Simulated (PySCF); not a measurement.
**ClF (chlorine monofluoride): HF/3-21G**

What is the vertical singlet–triplet gap of ClF (chlorine monofluoride) at HF/3-21G? The job is set up through a Python script.

The results are computed with PySCF 2.14.0.

**Experimental background.**

These values for the free ClF molecule come from reference works and suit a general check of a calculation better than a fine test.

The equilibrium Cl–F distance is given as $1.63$ Å [4], and a second compilation has $1.6281$ Å [5]. The two agree on rounding, and the equilibrium distance can be set directly beside a computed energy minimum.

For the bond dissociation energy, the compiled values are $61.0$ kcal/mol at 298 K [1], $60.5$ kcal/mol [2] and $60.3$ kcal/mol [3], a span of $0.7$ kcal/mol. A static bond energy computed without spin-orbit coupling lies above the 0 K dissociation energy by roughly 2 kcal/mol, about half of it zero-point energy and half the spin-orbit lowering of the free atoms, while the 298 K enthalpy is itself roughly 1 kcal/mol above the 0 K value.

The formation enthalpies agree less well. At 298 K one compilation gives $-13.5$ kcal/mol [10] and another $-50.3$ kJ/mol [11], or about $-12$ kcal/mol; an old value for 0 K is $-12.12 \pm 0.6$ kcal/mol [9]. The quantity hardly changes between these temperatures, so all three can be compared. Taken with the well-known enthalpies of the free atoms, the 298 K bond energy implies about $-13$ kcal/mol, which favours the more negative figure; the other two are doubtful.

The dipole moment is $0.88$ D [4] or $0.89$ D [6], which tests the magnitude of a computed dipole to about a hundredth of a debye.

The quadrupole coupling constant $eqQ$ of $^{35}$Cl is $-146.0$ MHz [8], and the same magnitude appears unsigned in another compilation [7]. A computed field gradient at chlorine must first be converted with a nuclear quadrupole moment, whose adopted value affects the comparison.

Sources

[1] a printed reference work, on bond dissociation energies of gaseous molecules
[2] a printed reference work, on bond properties of heteronuclear diatomic molecules
[3] a printed reference work, on bond lengths and energies of heteronuclear diatomics
[4] a printed reference work, on bond lengths and dipole moments of small molecules
[5] a printed reference work, on bond force constants and lengths of diatomic molecules
[6] a printed reference work, on preparation and properties of halogen fluorides
[7] a printed reference work, on nuclear quadrupole coupling in diatomic halides
[8] a printed reference work, on nuclear quadrupole coupling constants in molecules
[9] a printed reference work, on enthalpies of formation of small gas molecules
[10] a printed reference work, on thermodynamic properties of gaseous interhalogen compounds
[11] a printed reference work, on standard thermodynamic properties of inorganic substances

This is context; the session makes no direct comparison.

**1. Starting point**

ClF has 2 atoms, charge 0, and is taken as a singlet. SMILES: `FCl`. The coordinates come from a GFN2-xTB relaxation.

Bond lengths: F1–Cl2 1.682 Å.

**2. The energy at HF/3-21G**

File input.py:

```python
# chlorine monofluoride
from pyscf import gto

mol = gto.M(
    atom=[
    ('F', (0.000000, 0.000000, 0.000000)),
    ('Cl', (0.000000, 0.000000, 1.682250)),
],
    verbose=4,
    spin=0,
    max_memory=1860,
    basis='3-21g',
    charge=0,
)

mf = mol.RHF()
mf.conv_tol = 1e-10
mf.kernel()
if not mf.converged:
    mf = mf.newton().run(mf.mo_coeff, mf.mo_occ)

energy = mf.e_tot
print('Final energy', energy)
```

Command:

```
$ OMP_NUM_THREADS=1 python input.py
```

What it wrote:

```text
PySCF version 2.14.0

[INPUT] num. atoms = 2
[INPUT] num. electrons = 26
[INPUT] charge = 0
[INPUT] spin (= nelec alpha-beta = 2S) = 0
[INPUT] symmetry False subgroup None
[INPUT] Mole.unit = angstrom
[INPUT] Symbol           X                Y                Z      unit          X                Y                Z       unit  Magmom
[INPUT]  1 F      0.000000000000   0.000000000000   0.000000000000 AA    0.000000000000   0.000000000000   0.000000000000 Bohr   0.0
[INPUT]  2 Cl     0.000000000000   0.000000000000   1.682250000000 AA    0.000000000000   0.000000000000   3.178991773050 Bohr   0.0

nuclear repulsion = 48.1284667978957
number of shells = 12
number of NR pGTOs = 42
number of NR cGTOs = 22
basis = 3-21g
ecp = {}

******** <class 'pyscf.scf.hf.RHF'> ********
method = RHF
initial guess = minao
damping factor = 0
level_shift factor = 0
DIIS = <class 'pyscf.scf.diis.CDIIS'>
diis_start_cycle = 1
diis_space = 8
diis_damp = 0
SCF conv_tol = 1e-10
SCF conv_tol_grad = None
SCF max_cycles = 50
direct_scf = True
direct_scf_tol = 1e-13
Set gradient conv threshold to 1e-05
Initial guess from minao.
init E= -555.689042176151
  HOMO = -0.401607263629402  LUMO = -0.158007882834426  gap/eV = 6.62868
cycle= 1 E= -556.084337245887  delta_E= -0.395  |g|= 0.296  |ddm|= 1.46
  HOMO = -0.51482750405243  LUMO = 0.0537363914116966  gap/eV = 15.47141
cycle= 2 E= -556.101544466059  delta_E= -0.0172  |g|= 0.168  |ddm|= 0.346
  HOMO = -0.499630602016474  LUMO = 0.061317081743522  gap/eV = 15.26416
cycle= 3 E= -556.10549713402  delta_E= -0.00395  |g|= 0.0255  |ddm|= 0.107
  HOMO = -0.493811182382871  LUMO = 0.0706685571678052  gap/eV = 15.36028
cycle= 4 E= -556.105731733088  delta_E= -0.000235  |g|= 0.00924  |ddm|= 0.0295
  HOMO = -0.495480898574921  LUMO = 0.0683665523587975  gap/eV = 15.34307
cycle= 5 E= -556.105752232789  delta_E= -2.05e-05  |g|= 0.00288  |ddm|= 0.00739
  HOMO = -0.494939118344595  LUMO = 0.0684771247672185  gap/eV = 15.33134
cycle= 6 E= -556.105754400655  delta_E= -2.17e-06  |g|= 0.000388  |ddm|= 0.00339
  HOMO = -0.494927062813189  LUMO = 0.068441524772116  gap/eV = 15.33004
cycle= 7 E= -556.1057544494  delta_E= -4.87e-08  |g|= 1.74e-05  |ddm|= 0.000535
  HOMO = -0.494929959477272  LUMO = 0.0684373647758081  gap/eV = 15.33001
cycle= 8 E= -556.105754449471  delta_E= -7.08e-11  |g|= 1.09e-06  |ddm|= 1.91e-05
  HOMO = -0.494929942977567  LUMO = 0.0684377312694942  gap/eV = 15.33002
Extra cycle  E= -556.105754449472  delta_E= -9.09e-13  |g|= 3.95e-07  |ddm|= 1.13e-06
converged SCF energy = -556.105754449472
Final energy -556.1057544494715
```

It took 0.78 s on 1 thread of Arm Neoverse V1, shared host; peak memory 0.12 GiB.

**3. The triplet, same level**

File input.py:

```python
from pyscf import gto, scf

system = gto.M(
    atom=[
    ('F', (0.000000, 0.000000, 0.000000)),
    ('Cl', (0.000000, 0.000000, 1.682250)),
],
    spin=2,
    basis='3-21g',
    verbose=3,
    max_memory=1860,
)

mf = scf.UHF(system)
mf.conv_tol = 1e-10
mf.kernel()
if not mf.converged:
    mf = mf.newton().run(mf.mo_coeff, mf.mo_occ)

e_final = mf.e_tot
print('E(%s) = %.9f' % ('HF', e_final))
```

Command:

```
$ OMP_NUM_THREADS=1 python input.py
```

What it wrote:

```text
WARN: HOMO -0.158007882834426 >= LUMO -0.401607263629402

converged SCF energy = -555.997826829682  <S^2> = 2.0060999  2S+1 = 3.0040639
E(HF) = -555.997826830
```

It took 0.66 s on 1 thread of Arm Neoverse V1, shared host; peak memory 0.099 GiB.

**4. Summary of results**

Level: HF/3-21G.

| quantity | value |
| --- | --- |
| singlet: total energy | -556.10575 Eh |
| singlet: dipole moment | 1.21 D |
| singlet: HOMO energy | -13.47 eV |
| singlet: LUMO energy | 1.86 eV |
| singlet: HOMO–LUMO gap | 15.33 eV |
| triplet: total energy | -555.99783 Eh |
| triplet: dipole moment | 1.45 D |
| triplet: HOMO energy (highest over α and β) | -10.57 eV |
| triplet: LUMO energy (lowest over α and β) | -1.36 eV |
| triplet: ⟨S²⟩ | 2.006 |
| vertical energy of the triplet above the singlet | 2.937 eV |

In words: At this shape the triplet lies 2.94 eV (68 kcal/mol) above the singlet.
